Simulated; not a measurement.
# One shape, several levels: As2 (SMILES [As]#[As])

Aim: a comparison of 6 runs (UHF/STO-3G, CAM-B3LYP/STO-3G, HSE06/STO-3G, UPBE/STO-3G, r2SCAN/STO-3G, UMP2/STO-3G) of As2. 

The results are computed with an electronic-structure code.

42 further runs of the same task are left out: 20 that didn't finish, 22 set aside as unsound or not needed.

**Experimental background.**

The values describe the free arsenic dimer and come from reference works. For the ground state, X ¹Σg⁺, the compiled equilibrium bond length is 2.103 Å [1] and the compiled harmonic frequency ωe is 429.6 cm⁻¹ [1]. Both refer to the minimum of the potential curve, so a computed bond length and harmonic frequency can be set directly beside them.

The dissociation energy is given as 3.96 eV [1], 91 kcal/mol [3] and 91.6 kcal/mol [4], the last being an old compiled value. The three agree to within 1 kcal/mol, but reference works often draw on the same measurements, so this need not be independent confirmation. The energy is that of breaking the whole triple bond, and the separated atoms have to be computed in their spin-polarised quartet ground state.

The first ionisation potential is compiled as 9.69 eV [2]. It is a difference in total energy between cation and molecule, not an orbital energy.

The enthalpy of formation of the gas from the elements is listed as 53.30 kcal/mol at 0 K [5] and 53.1 kcal/mol at 298.15 K [5]. These are old values and later evaluations are lower, so neither is a sound benchmark. The comparison would also test the description of solid arsenic, the reference state, as much as that of the molecule.

Sources

[1] a printed reference work, on molecular orbitals and spectroscopic parameters of dimers
[2] a printed reference work, on ionic radii, ionisation potentials and electron affinities
[3] a printed reference work, on polar covalent bond energies of small molecules
[4] a printed reference work, on covalent bond energies and electronegativity of elements
[5] a printed reference work, on standard thermochemical data for arsenic and barium compounds

The runs below aren't set against these values.

## (1) The system as given

As2: 2 atoms, total charge 0, spin state singlet. As SMILES, `[As]#[As]`. The As2–As1 distance was set to 4.178 Å, away from the relaxed value.

## (2) The energy at UHF/STO-3G (run 1)

in.yaml

```yaml
crystal:
  periodic: [false, false, false]
  atoms:
    - {symbol: As, position_ang: [0.000000, -0.000000, -2.086510]}
    - {symbol: As, position_ang: [-0.000000, 0.000000, 2.091490]}
basis:
  gaussian:
    orbitals: STO-3G
magnetization:
  spin_polarized: true
  initial_magnetization: 0
hamiltonian:
  xc: hf
accuracy: high
```

Run with:

```
dft run in.yaml --threads 1 --pin off --max-ram 3480MiB --events-out events.jsonl --progress --plain --runs-dir runs
```

What it wrote:

```text
Warning: RAYON_NUM_THREADS=1 ignored (pool sized by the plan → 1); use --threads N
Functional definition: HF
  name "HF"
  exchange = exact_x
  correlation = 0
383 factors; integrals over basis functions are off by at most 5.1e-9 eV
mean field evaluation 1: about -120219.3445 eV, gradient 9.6e-1 eV
mean field evaluation 2: about -120219.3673 eV, gradient 9.5e-1 eV
mean field evaluation 4: about -120219.3843 eV, gradient 4.7e-4 eV
mean field evaluation 8: about -120219.3843 eV, gradient 2.0e-5 eV
mean field evaluation 16: about -120220.2876 eV, gradient 5.9e0 eV
mean field evaluation 32: about -120231.0665 eV, gradient 2.5e0 eV
mean field -120234.26413252 eV, -4418.5277091588 hartree, gradient 6.8e-9 eV, S^2 2.995376; 5 other end points of the search recorded, 0 dependent functions left out
reference -120234.26413252 eV, -4418.5277091588 hartree; 33, 33 occupied and 3, 3 virtual orbitals, 383 factors
Total energy: -120234.26413252 eV, -4418.5277091588 hartree
```

Wall time 1.4 s (1 thread of Arm Neoverse V1, shared host); peak memory 0.089 GiB.

## (3) A single-point energy at CAM-B3LYP/STO-3G (run 2)

molecule.yaml

```yaml
crystal:
  periodic: [false, false, false]
  atoms:
    - {symbol: As, position_ang: [0.000000, -0.000000, -2.086510]}
    - {symbol: As, position_ang: [-0.000000, 0.000000, 2.091490]}
basis:
  gaussian: {orbitals: STO-3G}
magnetization: {spin_polarized: false, initial_magnetization: 0}
accuracy: high
hamiltonian: {xc: {name: CAM-B3LYP}}
```

Run with:

```
dft run molecule.yaml --threads 1 --pin off --max-ram 3480MiB --events-out events.jsonl --progress --plain --runs-dir runs
```

What it wrote (excerpt; [...] marks lines left out):

```text
Warning: RAYON_NUM_THREADS=1 ignored (pool sized by the plan → 1); use --threads N
Functional definition: CAM-B3LYP
  name "CAM-B3LYP"
[...]
383 factors; integrals over basis functions are off by at most 5.1e-9 eV
116 factors; integrals over basis functions are off by at most 9.0e-10 eV
[...]
mean field -120297.68340893 eV, -4420.8583245798 hartree, gradient 6.0e-8 eV, S^2 0.000000; 7 other end points of the search recorded, 0 dependent functions left out
reference -120297.68342327 eV, -4420.8583251067 hartree; 33, 33 occupied and 3, 3 virtual orbitals, 383 factors
Total energy: -120297.68342327 eV, -4420.8583251067 hartree
```

It took 4.5 s on 1 thread of Arm Neoverse V1, shared host; peak memory 0.1 GiB.

Run 3 isn't shown in full; the table further down has it.

## (4) A single-point energy at UPBE/STO-3G (run 4)

job.yaml

```yaml
crystal:
  periodic: [false, false, false]
  atoms:
    - symbol: As
      position_ang: [0.000000, -0.000000, -2.086510]
    - symbol: As
      position_ang: [-0.000000, 0.000000, 2.091490]
basis:
  gaussian: {orbitals: STO-3G}
magnetization: {spin_polarized: true}
accuracy: high
hamiltonian: {xc: pbe}
total_charge: 0
```

Run with:

```
dft run job.yaml --threads 1 --pin off --max-ram 3480MiB --events-out events.jsonl --progress --plain --runs-dir runs
```

What it wrote (excerpt; [...] marks lines left out):

```text
Warning: RAYON_NUM_THREADS=1 ignored (pool sized by the plan → 1); use --threads N
Functional definition: PBE
  name "PBE"
[...]
383 factors; integrals over basis functions are off by at most 5.1e-9 eV
[...]
mean field -120278.25136457 eV, -4420.1442101212 hartree, gradient 1.9e-8 eV, S^2 2.956350; 16 other end points of the search recorded, 0 dependent functions left out
reference -120278.25136692 eV, -4420.1442102074 hartree; 33, 33 occupied and 3, 3 virtual orbitals, 383 factors
Total energy: -120278.25136692 eV, -4420.1442102074 hartree
```

Run time: 18 s. Hardware: 1 thread of Arm Neoverse V1, shared host; peak memory 0.12 GiB.

Run 5 isn't shown in full; the table further down has it.

## (5) A single-point energy at UMP2/STO-3G (run 6)

molecule.yaml

```yaml
basis:
  gaussian: {orbitals: STO-3G}
crystal:
  periodic: [false, false, false]
  atoms:
    - symbol: As
      position_ang: [0.000000, -0.000000, -2.086510]
    - symbol: As
      position_ang: [-0.000000, 0.000000, 2.091490]
magnetization: {spin_polarized: true, initial_magnetization: 0}
correlation: {method: mp2, frozen_orbitals: {As: 9}}
accuracy: high
```

Run with:

```
dft run molecule.yaml --threads 1 --pin off --max-ram 3480MiB --events-out events.jsonl --progress --plain --runs-dir runs
```

What it wrote (excerpt; [...] marks lines left out):

```text
Warning: RAYON_NUM_THREADS=1 ignored (pool sized by the plan → 1); use --threads N
Functional definition: HF
  name "HF"
[...]
383 factors; integrals over basis functions are off by at most 5.1e-9 eV
[...]
mean field -120234.26413252 eV, -4418.5277091588 hartree, gradient 6.8e-9 eV, S^2 2.995376; 15 other end points of the search recorded, 0 dependent functions left out
18 core orbitals not correlated: weight in the atoms' cores, before any rotation towards them, 1.000 or more for the frozen orbitals, at most 0.000 for the correlated occupied ones
reference -120234.26413252 eV, -4418.5277091588 hartree; 15, 15 occupied and 3, 3 virtual orbitals, 383 factors
second order -0.00450945 eV of doubles, -0.00000000 eV of singles
Total energy: -120234.26864197 eV, -4418.5278748779 hartree
```

It took 3.6 s on 1 thread of Arm Neoverse V1, shared host; peak memory 0.094 GiB.

## (6) All runs side by side

```
run             level  frozen core orbitals   energy (Eh)  wall time
  1        UHF/STO-3G                     –  -4418.527709      1.4 s
  2  CAM-B3LYP/STO-3G                     –  -4420.858325      4.5 s
  3      HSE06/STO-3G                     –  -4420.339846       13 s
  4       UPBE/STO-3G                     –  -4420.144210       18 s
  5     r2SCAN/STO-3G                     –  -4420.954479       23 s
  6       UMP2/STO-3G                    18  -4418.527875      3.6 s
```

## (7) What came out

| quantity | value |
| --- | --- |
| run 6: total energy | -4418.52787 Eh |
| run 6: correlation energy (18 core orbitals frozen) | -0.2 mEh |
| run 6: ⟨S²⟩ of the reference determinant | 2.995 |

In words: Totals of different functionals can't be ranked against each other. In runs 1, 2, 3, 4, 5, 6 the basis is minimal, so the values are rough. In runs 2, 3, 5 a closed-shell determinant meets a far-stretched bond, which it describes badly. Spin contamination of the reference: run 1 ⟨S²⟩ = 3.00, run 6 ⟨S²⟩ = 3.00, run 4 ⟨S²⟩ = 2.96. Where it is this large, the reference is a mixture of spin states, and values that rest on it are in doubt. All runs together took 63 s, the longest 23 s.
